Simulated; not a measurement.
# One shape, several levels: SOF2 (thionyl fluoride)

Wanted: a comparison of 6 runs (CAM-B3LYP/STO-3G, UB3LYP/STO-3G, UPBE0/STO-3G, wB97X/STO-3G, UMP2/STO-3G, CCSD/STO-3G) of SOF2 (thionyl fluoride). 

The calculation is run with an electronic-structure code.

70 further runs of the same task are left out: 9 that didn't finish, 61 set aside as unsound or not needed.

**What is known from experiment.**

Rotational spectroscopy of the gas gives, in the A-reduction, $A = 8614.8$ MHz, $B = 8356.95$ MHz and $C = 4952.94$ MHz, as compiled in a reference work [4]. These constants include vibrational averaging, which usually leaves them a few tenths of a percent below those of the static equilibrium structure. That difference far exceeds the last digits quoted, so a calculation without vibrational corrections should not be judged by them.

The molecule is pyramidal, with sulfur at the apex. Compiled bond lengths are $141.2$ pm for S–O [1] and $1.585 \pm 0.005$ Å for S–F [2]. The F–S–O angle is $106.8^\circ$ [1] and the F–S–F angle $92.8 \pm 1^\circ$ [2]. A rigid molecule built from these four values, with the most abundant isotopes, reproduces the three rotational constants to roughly $0.1\,\%$. This shows that the figures are mutually consistent, but not that they are independent.

The total dipole moment is $1.63$ D, also a compiled value [3]. By symmetry it lies in the mirror plane that contains the S–O bond.

The F 1s binding energy depends most on an outside calibration. Gas-phase photoelectron spectroscopy with Mg K$\alpha$ radiation puts it at $693.6$ eV, on a scale where F 1s of CHF$_3$ lies at $694.4$ eV [5]. Any revision of that reference moves the value equally. A Hartree–Fock orbital energy omits the relaxation around the core hole and so overestimates the binding energy.

Sources

[1] a printed reference work, on bond angles and electron pair repulsion in molecules
[2] a printed reference work, on bond lengths and angles of inorganic molecules
[3] a printed reference work, on dielectric and dipole properties of inorganic substances
[4] a printed reference work, on rotational and centrifugal distortion constants of asymmetric rotors
[5] a printed reference work, on fluorine core-level binding energies from photoelectron spectroscopy

The runs below aren't set against these values.

## Step 1: Starting point

The species is SOF2 (4 atoms), meant as a singlet with charge 0. As SMILES, `O=S(F)F`. The F3–S2 distance was set to 3.970 Å, away from the relaxed value. At this shape a bond of the SMILES string is far longer than usual.

Bond lengths: O1–S2 1.419 Å, S2–F4 1.588 Å. Angles: O1–S2–F4 106.4°.

## Step 2: A single-point energy at CAM-B3LYP/STO-3G (run 1)

Input file in.yaml:

```yaml
crystal:
  periodic: [false, false, false]
  atoms:
    - {symbol: O, position_ang: [2.392045, -1.778994, -1.386949]}
    - {symbol: S, position_ang: [1.308345, -2.271794, -0.614849]}
    - {symbol: F, position_ang: [-1.124400, 0.804200, 0.000400]}
    - {symbol: F, position_ang: [1.802945, -2.290194, 0.893951]}
basis:
  gaussian: {orbitals: STO-3G}
hamiltonian: {xc: {name: CAM-B3LYP}}
accuracy: high
```

Started as:

```
$ dft run in.yaml --threads 1 --pin off --max-ram 2610MiB --events-out events.jsonl --progress --plain --runs-dir runs
```

What it wrote:

```text
Warning: RAYON_NUM_THREADS=1 ignored (pool sized by the plan → 1); use --threads N
Functional definition: CAM-B3LYP
  name "CAM-B3LYP"
  parameter alpha = 0.19
  parameter beta = 0.46
  parameter omega = 0.33/bohr
  parameter ac = 0.81
  exchange = (1 - alpha - beta)*b88_x + beta*b88_x_sr(omega) + alpha*exact_x + beta*exact_x_lr(omega)
  correlation = (1 - ac)*vwn5_c + ac*lyp_c
408 factors; integrals over basis functions are off by at most 3.9e-8 eV
163 factors; integrals over basis functions are off by at most 1.8e-9 eV
mean field evaluation 1: about -18061.3545 eV, gradient 3.5e1 eV
mean field evaluation 2: about -17662.4096 eV, gradient 6.6e0 eV
mean field evaluation 4: about -18010.1410 eV, gradient 1.4e2 eV
mean field evaluation 8: about -18074.2688 eV, gradient 4.3e0 eV
mean field evaluation 16: about -18074.4930 eV, gradient 2.9e-8 eV
mean field evaluation 32: about -18073.5530 eV, gradient 1.4e1 eV
mean field -18074.49299567 eV, -664.2253662595 hartree, gradient 3.0e-8 eV, S^2 0.000000; 4 other end points of the search recorded, 0 dependent functions left out
reference -18074.49300559 eV, -664.2253666242 hartree; 21, 21 occupied and 3, 3 virtual orbitals, 408 factors
Total energy: -18074.49300559 eV, -664.2253666242 hartree
```

Run time: 2.5 s. Hardware: 1 thread of Arm Neoverse V1, shared host; peak memory 0.099 GiB.

## Step 3: A single-point energy at UB3LYP/STO-3G (run 2)

Input file input.yaml:

```yaml
crystal:
  periodic: [false, false, false]
  atoms:
    - {symbol: O, position_ang: [2.392045, -1.778994, -1.386949]}
    - {symbol: S, position_ang: [1.308345, -2.271794, -0.614849]}
    - {symbol: F, position_ang: [-1.124400, 0.804200, 0.000400]}
    - {symbol: F, position_ang: [1.802945, -2.290194, 0.893951]}
basis:
  gaussian:
    orbitals: STO-3G
magnetization:
  spin_polarized: true
  initial_magnetization: 0
accuracy: high
hamiltonian:
  xc: {name: B3LYP}
```

Started as:

```
$ dft run input.yaml --threads 1 --pin off --max-ram 2610MiB --events-out events.jsonl --progress --plain --runs-dir runs
```

What it wrote:

```text
Warning: RAYON_NUM_THREADS=1 ignored (pool sized by the plan → 1); use --threads N
Functional definition: B3LYP
  name "B3LYP"
  parameter a0 = 0.2
  parameter ax = 0.72
  parameter ac = 0.81
  exchange = (1 - a0 - ax)*slater_x + ax*b88_x + a0*exact_x
  correlation = (1 - ac)*vwn_rpa_c + ac*lyp_c
408 factors; integrals over basis functions are off by at most 3.9e-8 eV
mean field evaluation 1: about -18063.8274 eV, gradient 2.7e1 eV
mean field evaluation 2: about -17664.4045 eV, gradient 4.7e0 eV
mean field evaluation 4: about -18009.2193 eV, gradient 9.9e1 eV
mean field evaluation 8: about -18078.2771 eV, gradient 4.8e-1 eV
mean field evaluation 16: about -18080.7298 eV, gradient 6.9e-1 eV
mean field evaluation 32: about -18080.7508 eV, gradient 5.1e-6 eV
mean field evaluation 64: about -18080.7484 eV, gradient 6.1e-3 eV
mean field -18080.75080303 eV, -664.4553364384 hartree, gradient 7.7e-8 eV, S^2 1.000794; 9 other end points of the search recorded, 0 dependent functions left out
reference -18080.75082390 eV, -664.4553372052 hartree; 21, 21 occupied and 3, 3 virtual orbitals, 408 factors
Total energy: -18080.75082390 eV, -664.4553372052 hartree
```

Run time: 20 s. Hardware: 1 thread of Arm Neoverse V1, shared host; peak memory 0.15 GiB.

Runs 3 to 5 aren't shown in full; the table further down has their settings and results.

## Step 4: The energy at CCSD/STO-3G (run 6)

Input file job.yaml:

```yaml
crystal:
  periodic: [false, false, false]
  atoms:
    - {symbol: O, position_ang: [2.392045, -1.778994, -1.386949]}
    - {symbol: S, position_ang: [1.308345, -2.271794, -0.614849]}
    - {symbol: F, position_ang: [-1.124400, 0.804200, 0.000400]}
    - {symbol: F, position_ang: [1.802945, -2.290194, 0.893951]}
basis:
  gaussian: {orbitals: STO-3G}
correlation: {method: ccsd, frozen_orbitals: {F: 1, O: 1, S: 5}}
accuracy: high
scf: {omitted_lower_state_checks: [cluster_reference, increment]}
```

Started as:

```
$ dft run job.yaml --threads 1 --pin off --max-ram 2610MiB --events-out events.jsonl --progress --plain --runs-dir runs
```

What it wrote:

```text
Warning: RAYON_NUM_THREADS=1 ignored (pool sized by the plan → 1); use --threads N
[... 15 lines left out ...]
8 core orbitals not correlated: weight in the atoms' cores, before any rotation towards them, 1.000 or more for the frozen orbitals, at most 0.000 for the correlated occupied ones
[... 134 lines left out ...]
WARN: these amplitudes may be one of several solutions (largest doubles amplitude 0.99, level shift 21.69 eV)
Total energy: -18040.65776918 eV, -662.9819446205 hartree
Checks for a lower state left out: cluster_reference, increment
```

Wall time 0.89 s (1 thread of Arm Neoverse V1, shared host).

## Step 5: The series

| run | level | frozen core orbitals | energy (Eh) | wall time |
| --- | --- | --- | --- | --- |
| 1 | CAM-B3LYP/STO-3G | – | -664.225367 | 2.5 s |
| 2 | UB3LYP/STO-3G | – | -664.455337 | 20 s |
| 3 | UPBE0/STO-3G | – | -664.132804 | 20 s |
| 4 | wB97X/STO-3G | – | -664.303604 | 13 s |
| 5 | UMP2/STO-3G | 8 | -662.975388 | 1.9 s |
| 6 | CCSD/STO-3G | 8 | -662.981945 | 0.89 s |

## Step 6: Results

| quantity | value |
| --- | --- |
| run 6: total energy | -662.98194 Eh |
| run 6: correlation energy (8 core orbitals frozen) | -397.3 mEh |
| run 6: T1 diagnostic | 0.047 |

What this shows: Totals of different functionals can't be ranked against each other. In run 6 the T1 diagnostic is large, so a single reference may not serve. In run 6 the log says that unrestricted orbitals would lower the reference, so the values rest on an unstable closed-shell determinant (other closed-shell runs at this shape may share the fault). In runs 1, 2, 3, 4, 5, 6 the basis is minimal, so the values are rough. In runs 1, 4, 6 a closed-shell determinant meets a far-stretched bond, which it describes badly. Spin contamination of the reference: run 5 ⟨S²⟩ = 1.00, run 3 ⟨S²⟩ = 1.00, run 2 ⟨S²⟩ = 1.00. Where it is this large, the reference is a mixture of spin states, and values that rest on it are in doubt. All runs together took 58 s, the longest 20 s.
